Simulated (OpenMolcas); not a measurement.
**One shape, several levels: AlCl3 (SMILES [Cl][Al]([Cl])[Cl])**

Aim: a comparison of 6 runs (HF/STO-3G, HF/6-311+G**, BLYP/3-21G, B3LYP/6-31G*, PBE/pcseg-2) of AlCl3. 

The calculation is run with OpenMolcas 26.06.

2 further runs of the same task are left out: 1 that didn't finish, 1 set aside as unsound or not needed.

**Experimental background.**

The AlCl₃ monomer is a planar molecule of D₃h symmetry, in which three equivalent polar Al–Cl bonds surround an aluminium atom that is short of an electron pair and therefore readily forms the chlorine-bridged dimer Al₂Cl₆.

For the length of these bonds, one reference work gives 2.063 Å from gas electron diffraction [5] and another gives 206.8 pm (2.068 Å) [4], a difference of 0.005 Å. The electron-diffraction distance is averaged over thermal vibration and so exceeds the equilibrium distance of a static calculation, by roughly 0.01 Å.

The valence orbitals appear in the gas-phase photoelectron spectrum, for which a reference work lists six bands. The first four, at 12.01, 12.47, 12.73 and 13.33 eV, are assigned to chlorine π orbitals, and the last two, at 14.04 and 15.97 eV, to σ-bonding orbitals [3]. This count matches the symmetry: in D₃h the six chlorine π orbitals form four levels, two of them doubly degenerate, and the three σ-bonding orbitals form two levels, one of them doubly degenerate. The π bands span 1.32 eV, and the two σ bands lie 1.93 eV apart.

The enthalpy of formation of the gaseous monomer from the elements is given in compilations as −584.50 kJ/mol [1] and −583.2 kJ/mol [2], which differ by 1.3 kJ/mol. Both refer to one mole of AlCl₃ units as separate molecules, so the energy released on dimerisation is not included.

Sources

[1] a printed reference work, on thermochemical data of aluminium and boron compounds
[2] a printed reference work, on standard thermodynamic data of inorganic compounds
[3] a printed reference work, on photoelectron spectra of gaseous metal halides and oxides
[4] a printed reference work, on bond lengths and angles of period 3 molecules
[5] a printed reference work, on gas-phase structures of small inorganic molecules

The runs below aren't set against these values.

## 1. Starting point

AlCl3: 4 atoms, total charge 0, spin state singlet. As SMILES, `[Cl][Al]([Cl])[Cl]`. Geometry: a GFN2-xTB relaxation, a rough one for these elements and not checked as a minimum.

Bond lengths: Cl1–Al2 2.030 Å, Al2–Cl3 2.029 Å, Al2–Cl4 2.030 Å. Angles: Cl1–Al2–Cl3 120.0°, Cl1–Al2–Cl4 119.9°, Cl3–Al2–Cl4 120.0°.

## 2. Energy and gradient at HF/STO-3G (run 1)

Contents of calc.input:

```
>>> EXPORT MOLCAS_PRINT=2

&GATEWAY
  BasLib
  $CurrDir
  Coord
  4
  bohr
  Cl    -2.11539722    -0.20116135     3.19388282
  Al     0.00164406     0.00001890     0.00020787
  Cl     3.19429855    -2.10031720    -0.32261404
  Cl    -1.08054540     2.30147855    -2.87147664
  Basis
  STO-3G
  Group
  NoSym

&SEWARD

&SCF
  Thresholds
  1e-10 1e-07 1e-07 1e-05
  PrOrbitals
  1 1

&ALASKA
```

The basis set STO-3G is read from a file made from the Basis Set Exchange's data (not shown).

Command:

```
$ export MOLCAS_MEM=1860
$ pymolcas calc.input > calc.log
```

Standard output:

```text
--- Start Module: gateway ---
[...]
--- Stop Module: gateway /rc=_RC_ALL_IS_WELL_ ---
[...]
      Basis functions           36
[...]
--- Start Module: scf ---
[...]
       Convergence after   9 Iterations
[...]
::    Total SCF energy                              -1603.0264389030
[...]
      Total spin, S                                     0.0000000000
[...]
      Total electronic charge=   64.000000
      Total            charge=   -0.000000
[...]
      Dipole Moment (debye):
      Origin of the operator (angstrom)=   -0.0001    0.0000   -0.0000
                   X=  1.0069E-02               Y= -6.6868E-04               Z=  6.7413E-04           Total=  1.0114E-02
      Quadrupole Moment (debye*angstrom):
[...]
--- Stop Module: scf /rc=_RC_ALL_IS_WELL_ ---
--- Start Module: alaska ---
[...]
 *              Molecular gradients               *
 **************************************************
  Irreducible representation: a
 ------------------------------------------------------------------------------------------
                              X                       Y                       Z
 ------------------------------------------------------------------------------------------
  CL1               5.84678888922596E-03    5.86028149691886E-04   -8.92158521767783E-03
  AL2               3.82472474878513E-04   -9.84237173636271E-05   -2.19298289559588E-04
  CL3              -9.27641288826919E-03    6.08985700933928E-03    9.17394367783597E-04
  CL4               3.04715152415724E-03   -6.57746144167248E-03    8.22348913946414E-03
 ------------------------------------------------------------------------------------------
--- Stop Module: alaska /rc=_RC_ALL_IS_WELL_ ---
[...]
```

Run time: 2 s. Hardware: 1 thread of Arm Neoverse V2, shared host; peak memory 0.37 GiB.

## 3. Energy and gradient at HF/6-311+G(d,p) (run 2)

Contents of job.input:

```
&GATEWAY
BasLib = $CurrDir
Coord
4
angstrom
Cl      -1.119420      -0.106450       1.690130
Al       0.000870       0.000010       0.000110
Cl       1.690350      -1.111440      -0.170720
Cl      -0.571800       1.217890      -1.519520
Basis = 6-311pGss
Group = NoSym
&SEWARD
&SCF
Thresholds = 1e-10 1e-07 1e-07 1e-05
PrOrbitals = 1 1
&ALASKA
```

The basis set 6-311+G** is read from a file made from the Basis Set Exchange's data (not shown).

Command:

```
$ export MOLCAS_MEM=1860
$ pymolcas job.input > job.log
```

Standard output:

```text
--- Start Module: gateway ---
[...]
--- Stop Module: gateway /rc=_RC_ALL_IS_WELL_ ---
[...]
      Basis functions          120
[...]
--- Start Module: scf ---
[...]
       Convergence after  12 Iterations
[...]
::    Total SCF energy                              -1620.6696775853
[...]
      Total spin, S                                     0.0000000000
[...]
      Total electronic charge=   64.000000
      Total            charge=   -0.000000
[...]
      Dipole Moment (debye):
      Origin of the operator (angstrom)=   -0.0001    0.0000   -0.0000
                   X=  8.9423E-03               Y= -9.9456E-04               Z= -6.9920E-04           Total=  9.0246E-03
      Quadrupole Moment (debye*angstrom):
[...]
--- Stop Module: scf /rc=_RC_ALL_IS_WELL_ ---
[...]
--- Start Module: alaska ---
[...]
 *              Molecular gradients               *
 **************************************************
  Irreducible representation: a
 ------------------------------------------------------------------------------------------
                              X                       Y                       Z
 ------------------------------------------------------------------------------------------
  CL1               1.03517646738247E-02    1.00863363380332E-03   -1.57061063299366E-02
  AL2               2.94583363236300E-04   -7.20547976519881E-05   -1.75682277706061E-04
  CL3              -1.59850400848782E-02    1.05032914306200E-02    1.59680355224268E-03
  CL4               5.33869204774540E-03   -1.14398702667593E-02    1.42849850553404E-02
 ------------------------------------------------------------------------------------------
--- Stop Module: alaska /rc=_RC_ALL_IS_WELL_ ---
[...]
```

It took 17 s on 1 thread of Arm Neoverse V2, shared host; peak memory 0.76 GiB.

Run 3 isn't shown in full; the table further down has it.

## 4. Energy and gradient at B3LYP/6-31G(d) (spherical functions) (run 4)

Contents of job.inp:

```
>>> EXPORT MOLCAS_PRINT=2

&gateway
 baslib=$CurrDir
 basisset
 Cl.6-31Gs....
 Cl1 -1.119420 -0.106450 1.690130 angstrom
 Cl3 1.690350 -1.111440 -0.170720 angstrom
 Cl4 -0.571800 1.217890 -1.519520 angstrom
 End of Basis
 basisset
 Al.6-31Gs....
 Al2 0.000870 0.000010 0.000110 angstrom
 End of Basis

&seward
 gridinput
 Grid=UltraFine
 End of Grid

&scf
 ksdft=B3LYP
 thresholds=1e-10 1e-07 1e-07 1e-05
 prorbitals=1 1

&alaska
```

The basis set 6-31G* is read from a file made from the Basis Set Exchange's data (not shown).

Command:

```
$ export MOLCAS_MEM=1860
$ pymolcas job.inp > job.log
```

Standard output:

```text
--- Start Module: gateway ---
[...]
--- Stop Module: gateway /rc=_RC_ALL_IS_WELL_ ---
[...]
      Basis functions           72
[...]
--- Start Module: scf ---
[...]
       Convergence after  10 Iterations
[...]
::    Total KS-DFT energy                           -1623.2183848145
[...]
      Total spin, S                                     0.0000000000
[...]
      Total electronic charge=   64.000000
      Total            charge=   -0.000000
[...]
      Dipole Moment (debye):
      Origin of the operator (angstrom)=   -0.0001    0.0000   -0.0000
                   X=  7.7377E-03               Y= -1.0827E-03               Z= -8.5589E-04           Total=  7.8598E-03
      Quadrupole Moment (debye*angstrom):
[...]
--- Stop Module: scf /rc=_RC_ALL_IS_WELL_ ---
[...]
--- Start Module: alaska ---
[...]
 *              Molecular gradients               *
 **************************************************
  Irreducible representation: a
 ------------------------------------------------------------------------------------------
                              X                       Y                       Z
 ------------------------------------------------------------------------------------------
  CL1               1.28222849462247E-02    1.24024412105506E-03   -1.94230139030971E-02
  CL3              -1.97050069579170E-02    1.29513673039874E-02    1.97561438333249E-03
  CL4               6.60014353630700E-03   -1.41177013671836E-02    1.76274501624860E-02
  AL2               2.82578475390344E-04   -7.39100578826201E-05   -1.80050642688391E-04
 ------------------------------------------------------------------------------------------
--- Stop Module: alaska /rc=_RC_ALL_IS_WELL_ ---
[...]
```

Wall time 13 s (1 thread of Arm Neoverse V2, shared host); peak memory 0.42 GiB.

Run 5 isn't shown in full; the table further down has it.

## 5. Energy and gradient at PBE/pcseg-2 (run 6)

Contents of calc.input:

```
&GATEWAY
 BasLib=$CurrDir
 Coord
 4
 angstrom
 Cl      -1.119420      -0.106450       1.690130
 Al       0.000870       0.000010       0.000110
 Cl       1.690350      -1.111440      -0.170720
 Cl      -0.571800       1.217890      -1.519520
 Basis=pcseg-2
 Group=NoSym

&SEWARD
 GridInput
 Grid=UltraFine
 End of Grid

&SCF
 KSDFT=PBE
 Thresholds=1e-10 1e-07 1e-07 1e-05
 PrOrbitals=1 1

&ALASKA
```

The basis set pcseg-2 is read from a file made from the Basis Set Exchange's data (not shown).

Command:

```
$ export MOLCAS_MEM=1860
$ pymolcas calc.input > calc.log
```

Standard output:

```text
--- Start Module: gateway ---
[...]
--- Stop Module: gateway /rc=_RC_ALL_IS_WELL_ ---
[...]
      Basis functions          136
[...]
--- Start Module: scf ---
[...]
       Convergence after  12 Iterations
[...]
::    Total KS-DFT energy                           -1622.6219043163
[...]
      Total spin, S                                     0.0000000000
[...]
      Total electronic charge=   64.000000
      Total            charge=   -0.000000
[...]
      Dipole Moment (debye):
      Origin of the operator (angstrom)=   -0.0001    0.0000   -0.0000
                   X=  7.3823E-03               Y= -1.0523E-03               Z= -8.5562E-04           Total=  7.5058E-03
      Quadrupole Moment (debye*angstrom):
[...]
--- Stop Module: scf /rc=_RC_ALL_IS_WELL_ ---
[...]
--- Start Module: alaska ---
[...]
 *              Molecular gradients               *
 **************************************************
  Irreducible representation: a
 ------------------------------------------------------------------------------------------
                              X                       Y                       Z
 ------------------------------------------------------------------------------------------
  CL1               1.07277201741525E-02    1.03907607049036E-03   -1.62570935599682E-02
  AL2               2.74982291082110E-04   -7.29906687872606E-05   -1.68454805792915E-04
  CL3              -1.65294580787396E-02    1.08637515414678E-02    1.65387622160784E-03
  CL4               5.52675561355720E-03   -1.18298369432388E-02    1.47716721443523E-02
 ------------------------------------------------------------------------------------------
--- Stop Module: alaska /rc=_RC_ALL_IS_WELL_ ---
[...]
```

Run time: 46 s. Hardware: 1 thread of Arm Neoverse V2, shared host; peak memory 1 GiB.

## 6. All runs side by side

| run | level | integration grid | Cartesian functions | energy (Eh) | dipole moment (D) | HOMO energy (eV) | LUMO energy (eV) | wall time |
| --- | --- | --- | --- | --- | --- | --- | --- | --- |
| 1 | HF/STO-3G | – | no | -1603.026439 | 0.01 | -11.20 | 6.31 | 2 s |
| 2 | HF/6-311+G** | – | no | -1620.669678 | 0.01 | -12.73 | 0.77 | 17 s |
| 3 | BLYP/3-21G | UltraFine | no | -1615.180635 | 0.01 | -8.05 | -2.30 | 6.3 s |
| 4 | B3LYP/6-31G* (spherical functions) | UltraFine | no | -1623.218385 | 0.01 | -9.05 | -1.35 | 13 s |
| 5 | B3LYP/6-31G* (Cartesian functions) | UltraFine | yes | -1623.229641 | 0.01 | -9.05 | -1.35 | 14 s |
| 6 | PBE/pcseg-2 | UltraFine | no | -1622.621904 | 0.01 | -8.03 | -1.88 | 46 s |

## 7. Results

| quantity | value |
| --- | --- |
| run 6: total energy | -1622.62190 Eh |
| run 6: dipole moment | 0.01 D |
| run 6: HOMO energy | -8.03 eV |
| run 6: LUMO energy | -1.88 eV |
| run 6: HOMO–LUMO gap | 6.15 eV |
| run 6: largest force on an atom | 1.021 eV/Å |

What this shows: The HOMO–LUMO gap runs from 5.75 eV (BLYP/3-21G) to 17.51 eV (HF/STO-3G). The two ends differ in method and basis. Totals of different functionals can't be ranked against each other. In run 1 the basis is minimal, so the values are rough. All runs together took 98 s, the longest 46 s.
